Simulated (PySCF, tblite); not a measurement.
# SiCl₄: fragmentation of the cation

Wanted: fragmentation of the cation for SiCl₄ (`Cl[Si](Cl)(Cl)Cl`).

Programs: tblite 0.8.0 and PySCF 2.14.0, with routines of our own; each step states its level. All values are computed. Atoms count from 0.

**The experiment to reproduce.**

Silicon tetrachloride is a tetrahedral molecule, described here mainly in the gas phase by values compiled in reference works, which serve for orientation rather than as fine tests. The Si–Cl bond length is 202.0 pm [5].

Photoelectron spectroscopy of the valence shell gives an adiabatic ionisation energy of 11.79 ± 0.01 eV for the 1t₁ orbital [1]. The vertical value for the same orbital is 12.12 ± 0.02 eV [1], which is 0.33 eV higher, so the two should not be interchanged in a comparison. Further vertical energies include 13.03 ± 0.03 eV for 3t₂, 15.27 ± 0.01 eV for 2t₂ and 18.10 ± 0.02 eV for 2a₁ [1].

In the core region, the Si 2p binding energy of the gas is 110.3 eV, also from photoelectron spectroscopy [7]. Spin–orbit coupling, absent from a scalar-relativistic calculation, places 2p₃/₂ roughly 0.2 eV below the weighted mean of the Si 2p level and 2p₁/₂ roughly 0.4 eV above it.

The compiled vibrational frequencies, which probably come from Raman spectra of the liquid, are 150 cm⁻¹ for the doubly degenerate bend, 221 cm⁻¹ for the triply degenerate bend and 424 cm⁻¹ for the symmetric stretch [8]. For the triply degenerate stretch the same compilation gives 608 cm⁻¹ [8], an older value that is low beside the usual gas-phase one near 620 cm⁻¹.

The enthalpy of formation of the gas from the elements is tabulated as −657.0 kJ/mol [2] and as −662.75 kJ/mol [3], a difference of 5.75 kJ/mol. An older compiled value at 298.15 K, −150 ± 1 kcal/mol [4], is about 30 to 35 kJ/mol less negative than these, well outside its stated uncertainty, and is doubtful.

The tabulated mean Si–Cl bond energy is 381 kJ/mol [6], which is low beside the mean of roughly 400 kJ/mol that follows from the first two formation enthalpies above. It is also well below the energy needed to remove the first chlorine atom from SiCl₄ and is not to be compared with a calculated first dissociation energy.

Sources

[1] a printed reference work, on photoelectron ionization energies of small inorganic molecules
[2] a printed reference work, on standard thermodynamic data of inorganic and organic substances
[3] a printed reference work, on thermochemical and exergy tables of inorganic chemicals
[4] a printed reference work, on thermodynamic tables of gaseous halides and elements
[5] a printed reference work, on bond lengths and angles of period 3 molecules
[6] a printed reference work, on properties and production of silicon halides
[7] a printed reference work, on core-level binding energies from photoelectron spectroscopy
[8] a printed reference work, on molecular constants of gaseous chlorine compounds

Compared below:

From a printed reference work, data compilation, for the gas of Cl4Si: ionisation energy 12.12 ± 0.02 eV (vertical); ionisation energy 11.79 ± 0.01 eV (adiabatic).

The runs below are set against these values where they give the same quantity.

### Step 1. The starting structure

5 atoms, charge 0, multiplicity 1; geometry from: start built from the parent or by distance geometry.

### Step 2. Geometry optimisation with GFN2-xTB

The job: settings as JSON, then the geometry in Å.

```
{"job": {"kind": "relax", "xc": "GFN2-xTB", "basis": "xTB"}, "charge": 0, "multiplicity": 1}
Cl    -1.211600    -1.265300    -1.137100
Si    -0.018100     0.025000    -0.048400
Cl    -0.815400     1.924300     0.068500
Cl     0.136300    -0.727500     1.905600
Cl     1.926100     0.049100    -0.822800
```

Started as:

```console
OMP_NUM_THREADS=1 python redox_run.py task.json out
```

The driver reads the jobs from task.json and runs them one after another.

Log:

```text
step      E/eV     max force
  0    -546.50639    1.107
  1    -546.56180    0.910
  2    -546.64872    0.568
  3    -546.65785    0.150
  4    -546.65884    0.118
  5    -546.66050    0.108
  6    -546.66160    0.129
  7    -546.66294    0.133
  8    -546.66358    0.080
  9    -546.66376    0.022
 10    -546.66378    0.007
```

Along the way:

```
step  energy from step 0 (eV)  largest force (eV/Å)
   0                   0.0000                1.1069
   1                  -0.0554                0.9100
   2                  -0.1423                0.5677
   3                  -0.1515                0.1503
   4                  -0.1525                0.1175
   5                  -0.1541                0.1081
   6                  -0.1552                0.1289
   7                  -0.1566                0.1334
   8                  -0.1572                0.0798
   9                  -0.1574                0.0222
  10                  -0.1574                0.0070
```

Close pairs (by a distance rule), those that changed most:

```
   bond  before (Å)  after (Å)  change (Å)
Si1–Cl3       2.100      2.015      -0.085
Si1–Cl4       2.093      2.014      -0.078
Cl0–Si1       2.068      2.014      -0.053
Si1–Cl2       2.063      2.014      -0.049
```

The next job starts from the end point, and lists it.

### Step 3. Vibrational analysis with GFN2-xTB

The job: settings as JSON, then the geometry in Å.

```
{"job": {"kind": "ir", "xc": "GFN2-xTB", "basis": "xTB"}, "charge": 0, "multiplicity": 1}
Cl    -1.172307    -1.201349    -1.115245
Si     0.003518     0.001123    -0.006618
Cl    -0.784338     1.854514     0.035029
Cl     0.125051    -0.714993     1.872398
Cl     1.845320     0.066411    -0.819935
```

Log:

```text
mode    cm-1     km/mol
  1     111.6      0.00
  2     112.5      0.00
  3     173.6     21.90
  4     174.1     21.83
  5     174.2     21.89
  6     381.3      0.00
  7     512.9     56.31
  8     513.9     56.37
  9     514.4     56.38
ZPE 15.961  H(298)-E 36.910  G(298)-E -65.120 kJ/mol  S 342.21 J/(mol K)
```

Which atoms move in the most intense modes:

```
cm⁻¹  km/mol                                   atoms
 174    21.9  Cl3 21 %, Cl2 20 %, Cl4 20 %, Si1 20 %
 174    21.8  Cl4 21 %, Cl0 20 %, Cl2 20 %, Si1 20 %
 174    21.9  Cl0 21 %, Cl3 20 %, Cl2 20 %, Cl4 20 %
 513    56.3            Si1 64 %, Cl4 11 %, Cl3 10 %
 514    56.4            Si1 64 %, Cl3 11 %, Cl0 11 %
 514    56.4                      Si1 64 %, Cl2 12 %
```

### Step 4. Relaxing the molecule at PBE0-D3(BJ)/def2-SVP

The job: settings as JSON, then the geometry in Å.

```
{"job": {"xc": "PBE0", "basis": "def2-SVP", "d3": "d3bj", "grid": 1, "kind": "geom"}, "charge": 0, "multiplicity": 1}
Cl    -1.172307    -1.201349    -1.115245
Si     0.003518     0.001123    -0.006618
Cl    -0.784338     1.854514     0.035029
Cl     0.125051    -0.714993     1.872398
Cl     1.845320     0.066411    -0.819935
```

Log:

```text
step   0  E = -2129.11244455  max force = 0.008698
step   1  E = -2129.11313310  max force = 0.002739
step   2  E = -2129.11317969  max force = 0.000466
step   3  E = -2129.11317576  max force = 0.000069
step   4  E = -2129.11317635  max force = 0.000014
optimisation converged
```

Run time: 12 s. Hardware: 1 thread of Arm Neoverse V2, shared host.

Relaxation path:

```
step  energy from step 0 (eV)  largest force component (eV/Å)
   0                   0.0000                          0.4473
   1                  -0.0187                          0.1408
   2                  -0.0200                          0.0240
   3                  -0.0199                          0.0035
   4                  -0.0199                          0.0007
```

Close pairs (by a distance rule), those that changed most:

```
   bond  before (Å)  after (Å)  change (Å)
Si1–Cl2       2.014      2.033      +0.019
Si1–Cl4       2.014      2.033      +0.019
Si1–Cl3       2.015      2.033      +0.019
Cl0–Si1       2.014      2.033      +0.019
```

Where it ended (Å):

```
Cl   -1.16970   -1.17237   -1.18081
Si    0.00398    0.00128   -0.00667
Cl   -0.71578    1.90300   -0.01432
Cl   -0.00389   -0.71830    1.89516
Cl    1.90586   -0.00679   -0.72612
```

```
                         at the end point                value
  point group (found at 0.08 Å tolerance)                   Td
rotational constants (GHz, main isotopes)  1.311, 1.311, 1.311
                        dipole moment (D)                 0.00
```

### Step 5. Optimising the geometry with GFN2-xTB

This step treats SiCl4+ (doublet), labelled `Cl[Si](Cl)(Cl)[Cl+]` (the label fixes atoms and charge, not where charge and spin sit).

The job: settings as JSON, then the geometry in Å.

```
{"job": {"kind": "relax", "xc": "GFN2-xTB", "basis": "xTB"}, "charge": 1, "multiplicity": 2}
Cl    -1.153500    -1.178500    -1.186100
Si    -0.006700     0.009900    -0.029700
Cl    -0.698300     1.895400    -0.011100
Cl    -0.006400    -0.703700     1.874600
Cl     1.902600    -0.010600    -0.714800
```

Log:

```text
step      E/eV     max force
  0    -531.70653    0.207
  1    -531.70755    0.149
  2    -531.70886    0.029
  3    -531.70890    0.027
  4    -531.70905    0.042
  5    -531.70923    0.046
  6    -531.70942    0.035
  7    -531.70951    0.020
  8    -531.70953    0.009
```

Along the way:

```
step  energy from step 0 (eV)  largest force (eV/Å)
   0                   0.0000                0.2073
   1                  -0.0010                0.1494
   2                  -0.0023                0.0289
   3                  -0.0024                0.0273
   4                  -0.0025                0.0418
   5                  -0.0027                0.0465
   6                  -0.0029                0.0350
   7                  -0.0030                0.0197
   8                  -0.0030                0.0095
```

Distances of close pairs at the start and the end, largest changes first:

```
   bond  before (Å)  after (Å)  change (Å)
Si1–Cl2       2.008      2.027      +0.019
Cl0–Si1       2.016      2.029      +0.012
Si1–Cl3       2.034      2.028      -0.006
Si1–Cl4       2.029      2.029      +0.000
```

The end geometry stands in the next job.

### Step 6. Vibrational analysis with GFN2-xTB

The job: settings as JSON, then the geometry in Å.

```
{"job": {"kind": "ir", "xc": "GFN2-xTB", "basis": "xTB"}, "charge": 1, "multiplicity": 2}
Cl    -1.157194    -1.169622    -1.189544
Si     0.007516     0.002718    -0.013055
Cl    -0.707556     1.899647    -0.023517
Cl    -0.011740    -0.711589     1.884986
Cl     1.906686    -0.008626    -0.725996
```

Log:

```text
mode    cm-1     km/mol
  1      73.6      0.00
  2      74.2      0.00
  3     122.2      2.39
  4     122.7      2.36
  5     123.2      2.52
  6     361.4      0.00
  7     384.0      5.92
  8     385.3      6.11
  9     386.6      6.07
ZPE 12.161  H(298)-E 35.122  G(298)-E -73.106 kJ/mol  S 363.00 J/(mol K)
```

Which atoms move in the most intense modes:

```
cm⁻¹  km/mol                                   atoms
 122     2.4  Si1 34 %, Cl3 17 %, Cl4 17 %, Cl0 17 %
 123     2.4  Si1 34 %, Cl0 17 %, Cl4 17 %, Cl2 16 %
 123     2.5  Si1 34 %, Cl2 17 %, Cl3 17 %, Cl4 16 %
 384     5.9            Si1 49 %, Cl0 25 %, Cl4 23 %
 385     6.1                      Si1 50 %, Cl3 35 %
 387     6.1                      Si1 50 %, Cl2 38 %
```

### Step 7. Relaxing the molecule at PBE0-D3(BJ)/def2-SVP

This step treats SiCl₄+ (doublet), labelled `Cl[Si](Cl)(Cl)[Cl+]` (the label fixes atoms and charge, not where charge and spin sit).

The job: settings as JSON, then the geometry in Å.

```
{"job": {"xc": "PBE0", "basis": "def2-SVP", "d3": "d3bj", "grid": 1, "kind": "geom"}, "charge": 1, "multiplicity": 2}
Cl    -1.157194    -1.169622    -1.189544
Si     0.007516     0.002718    -0.013055
Cl    -0.707556     1.899647    -0.023517
Cl    -0.011740    -0.711589     1.884986
Cl     1.906686    -0.008626    -0.725996
```

Log:

```text
step   0  E = -2128.68942047  max force = 0.002304
step   1  E = -2128.68962210  max force = 0.002078
step   2  E = -2128.68997235  max force = 0.001484
step   3  E = -2128.68983978  max force = 0.004096
step   4  E = -2128.69053736  max force = 0.006527
step   5  E = -2128.69139859  max force = 0.011545
step   6  E = -2128.69264459  max force = 0.014841
step   7  E = -2128.69444718  max force = 0.016169
step   8  E = -2128.69649057  max force = 0.014171
step   9  E = -2128.69480045  max force = 0.014295
step  10  E = -2128.69811153  max force = 0.001033
step  11  E = -2128.69811747  max force = 0.000300
optimisation converged
```

Run time: 67 s. Hardware: 1 thread of Arm Neoverse V2, shared host.

Along the way: (the energy doesn't fall at every step)

```
step  energy from step 0 (eV)  largest force component (eV/Å)
   0                   0.0000                          0.1185
   1                  -0.0055                          0.1069
   2                  -0.0150                          0.0763
   3                  -0.0114                          0.2106
   4                  -0.0304                          0.3356
   5                  -0.0538                          0.5937
   6                  -0.0877                          0.7632
   7                  -0.1368                          0.8314
   8                  -0.1924                          0.7287
   9                  -0.1464                          0.7351
  10                  -0.2365                          0.0531
  11                  -0.2367                          0.0154
```

Close pairs (by a distance rule), those that changed most:

```
   bond  before (Å)  after (Å)  change (Å)
Si1–Cl3       2.028      2.109      +0.081
Cl0–Si1       2.029      2.106      +0.078
Si1–Cl4       2.029      1.979      -0.050
Si1–Cl2       2.027      1.979      -0.048
```

Final coordinates:

```
Cl   -1.6540   -0.8444   -0.5300
Si    0.1209    0.1969   -0.0810
Cl   -0.2022    1.9277    0.8223
Cl    0.3192   -1.4121    1.2679
Cl    1.4510    0.1446   -1.5455
```

```
                         at the end point                value
  point group (found at 0.08 Å tolerance)                  C2v
rotational constants (GHz, main isotopes)  1.524, 1.355, 1.138
                                     ⟨S²⟩                0.754
```

### Step 8. Single point (SiCl₄): PBE0-D3(BJ)/def2-TZVP

Geometry: PBE0-D3(BJ)/def2-SVP.

The job: settings as JSON, then the geometry in Å.

```
{"job": {"kind": "sp", "xc": "PBE0", "basis": "def2-TZVP", "d3": "d3bj", "grid": 2}, "charge": 0, "multiplicity": 1}
Cl    -1.169699    -1.172372    -1.180808
Si     0.003982     0.001285    -0.006674
Cl    -0.715782     1.903004    -0.014318
Cl    -0.003891    -0.718304     1.895162
Cl     1.905857    -0.006789    -0.726117
```

Log:

```text
coarse grid: 8120 points
cycle   1  E = -2129.8077142950  dE =  6.148e-01  |g| = 4.360e-01  |ddm| = 2.183e+00
cycle   2  E = -2129.7606424813  dE =  4.707e-02  |g| = 6.261e-01  |ddm| = 8.428e-01
cycle   3  E = -2129.8538850187  dE = -9.324e-02  |g| = 6.970e-02  |ddm| = 4.943e-01
cycle   4  E = -2129.8549296304  dE = -1.045e-03  |g| = 1.780e-02  |ddm| = 5.842e-02
cycle   5  E = -2129.8549968881  dE = -6.726e-05  |g| = 1.558e-03  |ddm| = 1.377e-02
cycle   6  E = -2129.8549973210  dE = -4.329e-07  |g| = 3.364e-04  |ddm| = 1.651e-03
final grid: 58912 points
cycle   7  E = -2129.8574960877  dE = -2.233e-05  |g| = 4.605e-03  |ddm| = 1.360e-02
cycle   8  E = -2129.8574966705  dE = -5.828e-07  |g| = 3.345e-03  |ddm| = 5.223e-03
cycle   9  E = -2129.8574981540  dE = -1.483e-06  |g| = 8.407e-04  |ddm| = 2.759e-03
cycle  10  E = -2129.8574983392  dE = -1.852e-07  |g| = 9.254e-05  |ddm| = 6.621e-04
cycle  11  E = -2129.8574983412  dE = -1.983e-09  |g| = 1.645e-05  |ddm| = 7.431e-05
converged SCF energy = -2129.8574983412
```

Run time: 4.7 s. Hardware: 1 thread of Arm Neoverse V2, shared host; peak memory 0.62 GiB.

### Step 9. Single point (SiCl4+ (doublet)): PBE0-D3(BJ)/def2-TZVP

Geometry: PBE0-D3(BJ)/def2-SVP, that of another charge or spin state.

The job: settings as JSON, then the geometry in Å.

```
{"job": {"kind": "sp", "xc": "PBE0", "basis": "def2-TZVP", "d3": "d3bj", "grid": 2}, "charge": 1, "multiplicity": 2}
Cl    -1.169699    -1.172372    -1.180808
Si     0.003982     0.001285    -0.006674
Cl    -0.715782     1.903004    -0.014318
Cl    -0.003891    -0.718304     1.895162
Cl     1.905857    -0.006789    -0.726117
```

Log:

```text
final grid: 58912 points
cycle   1  E = -2129.2790881921  dE =  1.290e-01  |g| = 4.592e-01  |ddm| = 8.444e-01
cycle   2  E = -2129.0432523578  dE =  2.358e-01  |g| = 8.198e-01  |ddm| = 1.201e+00
cycle   3  E = -2129.4024196547  dE = -3.592e-01  |g| = 2.137e-01  |ddm| = 6.622e-01
cycle   4  E = -2129.4185445319  dE = -1.612e-02  |g| = 1.512e-01  |ddm| = 2.725e-01
cycle   5  E = -2129.4337907631  dE = -1.525e-02  |g| = 3.097e-02  |ddm| = 1.666e-01
cycle   6  E = -2129.4343083446  dE = -5.176e-04  |g| = 1.715e-02  |ddm| = 3.581e-02
cycle   7  E = -2129.4345367979  dE = -2.285e-04  |g| = 7.173e-03  |ddm| = 2.289e-02
cycle   8  E = -2129.4346441987  dE = -1.074e-04  |g| = 4.233e-03  |ddm| = 2.336e-02
cycle   9  E = -2129.4346962824  dE = -5.208e-05  |g| = 3.945e-03  |ddm| = 1.577e-02
cycle  10  E = -2129.4347406784  dE = -4.440e-05  |g| = 3.257e-03  |ddm| = 1.345e-02
cycle  11  E = -2129.4348410950  dE = -1.004e-04  |g| = 3.393e-03  |ddm| = 3.660e-02
cycle  12  E = -2129.4349690551  dE = -1.280e-04  |g| = 2.311e-03  |ddm| = 5.883e-02
cycle  13  E = -2129.4349975273  dE = -2.847e-05  |g| = 2.451e-03  |ddm| = 1.777e-02
cycle  14  E = -2129.4350229551  dE = -2.543e-05  |g| = 1.766e-03  |ddm| = 1.762e-02
cycle  15  E = -2129.4350748006  dE = -5.185e-05  |g| = 7.421e-04  |ddm| = 5.380e-02
cycle  16  E = -2129.4350786911  dE = -3.891e-06  |g| = 6.878e-04  |ddm| = 7.065e-03
cycle  17  E = -2129.4350871411  dE = -8.450e-06  |g| = 8.424e-04  |ddm| = 3.007e-02
cycle  18  E = -2129.4350869856  dE =  1.555e-07  |g| = 7.281e-04  |ddm| = 2.813e-03
cycle  19  E = -2129.4350862356  dE =  7.500e-07  |g| = 2.528e-04  |ddm| = 6.514e-03
cycle  20  E = -2129.4350879153  dE = -1.680e-06  |g| = 2.697e-04  |ddm| = 1.253e-02
cycle  21  E = -2129.4350880351  dE = -1.199e-07  |g| = 6.399e-05  |ddm| = 1.615e-03
cycle  22  E = -2129.4350880607  dE = -2.552e-08  |g| = 1.344e-04  |ddm| = 1.508e-03
cycle  23  E = -2129.4350880769  dE = -1.624e-08  |g| = 3.839e-05  |ddm| = 2.232e-04
cycle  24  E = -2129.4350880801  dE = -3.185e-09  |g| = 2.945e-05  |ddm| = 6.603e-04
converged SCF energy = -2129.4350880801
```

Run time: 20 s. Hardware: 1 thread of Arm Neoverse V2, shared host; peak memory 0.64 GiB.

### Step 10. Single point (SiCl4): PBE0-D3(BJ)/def2-TZVP

Geometry: PBE0-D3(BJ)/def2-SVP, that of another charge or spin state.

The job: settings as JSON, then the geometry in Å.

```
{"job": {"kind": "sp", "xc": "PBE0", "basis": "def2-TZVP", "d3": "d3bj", "grid": 2}, "charge": 0, "multiplicity": 1}
Cl    -1.653954    -0.844373    -0.530003
Si     0.120871     0.196871    -0.081040
Cl    -0.202189     1.927734     0.822333
Cl     0.319166    -1.412117     1.267947
Cl     1.451032     0.144597    -1.545550
```

Log:

```text
coarse grid: 8120 points
cycle   1  E = -2129.7547819603  dE =  6.762e-01  |g| = 4.734e-01  |ddm| = 2.205e+00
cycle   2  E = -2129.6863201109  dE =  6.846e-02  |g| = 7.203e-01  |ddm| = 1.003e+00
cycle   3  E = -2129.8139617127  dE = -1.276e-01  |g| = 7.038e-02  |ddm| = 5.874e-01
cycle   4  E = -2129.8149533603  dE = -9.916e-04  |g| = 2.307e-02  |ddm| = 6.460e-02
cycle   5  E = -2129.8150723100  dE = -1.189e-04  |g| = 4.808e-03  |ddm| = 1.981e-02
cycle   6  E = -2129.8150772173  dE = -4.907e-06  |g| = 1.671e-03  |ddm| = 5.200e-03
final grid: 58912 points
cycle   7  E = -2129.8187094019  dE = -2.157e-05  |g| = 4.497e-03  |ddm| = 1.303e-02
cycle   8  E = -2129.8187089979  dE =  4.040e-07  |g| = 3.870e-03  |ddm| = 5.875e-03
cycle   9  E = -2129.8187116925  dE = -2.695e-06  |g| = 9.287e-04  |ddm| = 3.542e-03
cycle  10  E = -2129.8187119194  dE = -2.268e-07  |g| = 1.638e-04  |ddm| = 7.793e-04
cycle  11  E = -2129.8187119257  dE = -6.363e-09  |g| = 3.864e-05  |ddm| = 1.444e-04
converged SCF energy = -2129.8187119257
```

Wall time 4.6 s (1 thread of Arm Neoverse V2, shared host); peak memory 0.61 GiB.

### Step 11. Single point (SiCl₄+ (doublet), Cl[Si](Cl)(Cl)[Cl+]): PBE0-D3(BJ)/def2-TZVP

Geometry: PBE0-D3(BJ)/def2-SVP.

The job: settings as JSON, then the geometry in Å.

```
{"job": {"kind": "sp", "xc": "PBE0", "basis": "def2-TZVP", "d3": "d3bj", "grid": 2}, "charge": 1, "multiplicity": 2}
Cl    -1.653954    -0.844373    -0.530003
Si     0.120871     0.196871    -0.081040
Cl    -0.202189     1.927734     0.822333
Cl     0.319166    -1.412117     1.267947
Cl     1.451032     0.144597    -1.545550
```

Log:

```text
final grid: 58912 points
cycle   1  E = -2129.1379426345  dE =  2.619e-01  |g| = 5.908e-01  |ddm| = 1.038e+00
cycle   2  E = -2127.7666560560  dE =  1.371e+00  |g| = 1.465e+00  |ddm| = 2.360e+00
cycle   3  E = -2129.3929152726  dE = -1.626e+00  |g| = 2.906e-01  |ddm| = 2.008e+00
cycle   4  E = -2129.4289792516  dE = -3.606e-02  |g| = 1.599e-01  |ddm| = 2.453e-01
cycle   5  E = -2129.4412814043  dE = -1.230e-02  |g| = 7.301e-02  |ddm| = 9.850e-02
cycle   6  E = -2129.4445676538  dE = -3.286e-03  |g| = 3.009e-02  |ddm| = 5.664e-02
cycle   7  E = -2129.4451132979  dE = -5.456e-04  |g| = 1.269e-02  |ddm| = 3.249e-02
cycle   8  E = -2129.4452077421  dE = -9.444e-05  |g| = 3.479e-03  |ddm| = 1.318e-02
cycle   9  E = -2129.4452148931  dE = -7.151e-06  |g| = 7.923e-04  |ddm| = 3.204e-03
cycle  10  E = -2129.4452154803  dE = -5.872e-07  |g| = 2.071e-04  |ddm| = 1.129e-03
cycle  11  E = -2129.4452155410  dE = -6.064e-08  |g| = 8.243e-05  |ddm| = 4.076e-04
cycle  12  E = -2129.4452155537  dE = -1.274e-08  |g| = 3.211e-05  |ddm| = 2.038e-04
cycle  13  E = -2129.4452155560  dE = -2.333e-09  |g| = 1.646e-05  |ddm| = 9.008e-05
converged SCF energy = -2129.4452155560
```

It took 12 s on 1 thread of Arm Neoverse V2, shared host; peak memory 0.65 GiB.

(Part 1 of 4 ends here.)
